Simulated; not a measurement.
# UCCSD/3-21G run of Si2 (disilicon)

Aim: the energy change on altering one bond length of Si2 (disilicon) at UCCSD/3-21G, from 2 runs. 

The results are computed with an electronic-structure code.

65 further runs of the same task are left out: 32 that didn't finish, 33 set aside as unsound or not needed.

**Experimental background.**

Disilicon, Si₂: bond, vibration and ionisation of the free molecule

Si₂ has a triplet ground state, X ³Σg⁻, in which a filled σ orbital and two unpaired electrons in the bonding π orbitals together make up roughly a double bond. Reference works put its equilibrium length at 2.24 Å [2], 2.245 Å [3] and 2.25 Å [4], which agree within rounding. The harmonic frequency ωe of the same state is compiled as 510.9 cm⁻¹ [2] and 511.0 cm⁻¹ [4], from spectroscopic data.

The strength of the bond is less settled: the compiled dissociation energies are 314 kJ/mol [5] and 78.1 kcal/mol [6], the second being higher by about 13 kJ/mol. It also lies above the usual value of about 310 kJ/mol, to which the first is close. A dissociation energy taken at zero kelvin, from the lowest vibrational level to ground-state atoms, is smaller than the well depth from a calculation without spin-orbit coupling by about 7 kJ/mol, of which zero-point motion makes up about 3 and the spin-orbit lowering of the two atoms about 4.

Removing one electron from the dimer takes 7.92 eV, a compiled first ionisation potential [1].

Two excited states are represented by compiled frequencies from electronic absorption of matrix-isolated molecules. The D ³Πu state has ωe = 530 cm⁻¹, for silicon vapour trapped in neon or argon [7], slightly above the ground-state frequency. The H ³Σu⁻ state has only 260 cm⁻¹, at 14 K in a matrix where silane had been photolysed [7], which points to a much softer bond.

Sources

[1] a printed reference work, on ionic radii, ionisation potentials and electron affinities
[2] a printed reference work, on molecular orbitals and spectroscopic parameters of dimers
[3] a printed reference work, on spectroscopic constants of diatomic molecules
[4] a printed reference work, on spectroscopic constants of diatomic molecules
[5] a printed reference work, on melting points, boiling points and bond dissociation energies
[6] a printed reference work, on polar covalent bond energies of small molecules
[7] a printed reference work, on spectra of matrix-isolated diatomic molecules

This is context; the session makes no direct comparison.

## Step 1: The molecule

Si2 has 2 atoms, charge 0, and is taken as a triplet. As SMILES, `[Si]=[Si]`. The coordinates come from a GFN2-xTB relaxation.

Bond lengths: Si1–Si2 2.174 Å.

## Step 2: The energy at UCCSD/3-21G

The input, run.yaml:

```yaml
crystal:
  periodic: [false, false, false]
  atoms:
    - {symbol: Si, position_ang: [0.000000, 0.000000, 0.000000]}
    - {symbol: Si, position_ang: [0.000000, 0.000000, 2.174210]}
basis:
  gaussian:
    orbitals: 3-21G.json
magnetization:
  spin_polarized: true
  initial_magnetization: 2
correlation:
  method: ccsd
  frozen_orbitals: {Si: 5}
accuracy: high
scf:
  omitted_lower_state_checks: [cluster_reference, increment]
```

The basis set 3-21G is read from a file made from the Basis Set Exchange's data (not shown).

On the command line:

```
dft run run.yaml --threads 1 --pin off --max-ram 2610MiB --events-out events.jsonl --progress --plain --runs-dir runs
```

Log:

```text
Warning: RAYON_NUM_THREADS=1 ignored (pool sized by the plan → 1); use --threads N
[... 17 lines left out ...]
10 core orbitals not correlated: weight in the atoms' cores, before any rotation towards them, 1.000 or more for the frozen orbitals, at most 0.000 for the correlated occupied ones
[... 34 lines left out ...]
Total energy: -15641.43576110 eV, -574.8121620746 hartree
Checks for a lower state left out: cluster_reference, increment
```

It took 1.2 s on 1 thread of Arm Neoverse V1, shared host.

## Step 3: The distorted shape

The input, job.yaml:

```yaml
crystal:
  periodic: [false, false, false]
  atoms:
    - symbol: Si
      position_ang: [0.000000, 0.000000, -0.543590]
    - symbol: Si
      position_ang: [0.000000, 0.000000, 2.174210]
basis:
  gaussian: {orbitals: 3-21G.json}
scf: {omitted_lower_state_checks: [cluster_reference, increment]}
magnetization: {spin_polarized: true, initial_magnetization: 2}
accuracy: high
correlation: {method: ccsd, frozen_orbitals: {Si: 5}}
```

The basis set 3-21G is read from a file made from the Basis Set Exchange's data (not shown).

On the command line:

```
dft run job.yaml --threads 1 --pin off --max-ram 2610MiB --events-out events.jsonl --progress --plain --runs-dir runs
```

Log:

```text
Warning: RAYON_NUM_THREADS=1 ignored (pool sized by the plan → 1); use --threads N
[... 22 lines left out ...]
10 core orbitals not correlated: weight in the atoms' cores, before any rotation towards them, 1.000 or more for the frozen orbitals, at most 0.000 for the correlated occupied ones
[... 46 lines left out ...]
Total energy: -15640.82567543 eV, -574.7897418397 hartree
Checks for a lower state left out: cluster_reference, increment
```

It took 2.1 s on 1 thread of Arm Neoverse V1, shared host.

## Step 4: Summary of results

At UCCSD/3-21G, 10 core orbitals frozen:

```
                                                           quantity          value
                                          first shape: total energy  -574.81216 Eh
          first shape: correlation energy (10 core orbitals frozen)      -99.6 mEh
                     first shape: ⟨S²⟩ of the reference determinant          2.511
                                         first shape: T1 diagnostic          0.116
                                      distorted shape: total energy  -574.78974 Eh
      distorted shape: correlation energy (10 core orbitals frozen)      -83.0 mEh
                 distorted shape: ⟨S²⟩ of the reference determinant          2.870
                                     distorted shape: T1 diagnostic          0.127
energy change with the Si1–Si2 bond stretched from 2.174 to 2.718 Å       0.610 eV
```

In words: With the Si1–Si2 bond stretched from 2.174 to 2.718 Å the energy rises by 0.61 eV (14.1 kcal/mol). The first shape isn't relaxed at this level, so the change isn't measured from a minimum. ⟨S²⟩ (first shape) is 2.51 where a pure triplet has 2.00: the reference is spin-contaminated. The T1 diagnostic (first shape) of 0.116 is above the customary mark for such species, so a single reference may not serve. ⟨S²⟩ (distorted shape) is 2.87 where a pure triplet has 2.00: the reference is spin-contaminated. The T1 diagnostic (distorted shape) of 0.127 is above the customary mark for such species, so a single reference may not serve.
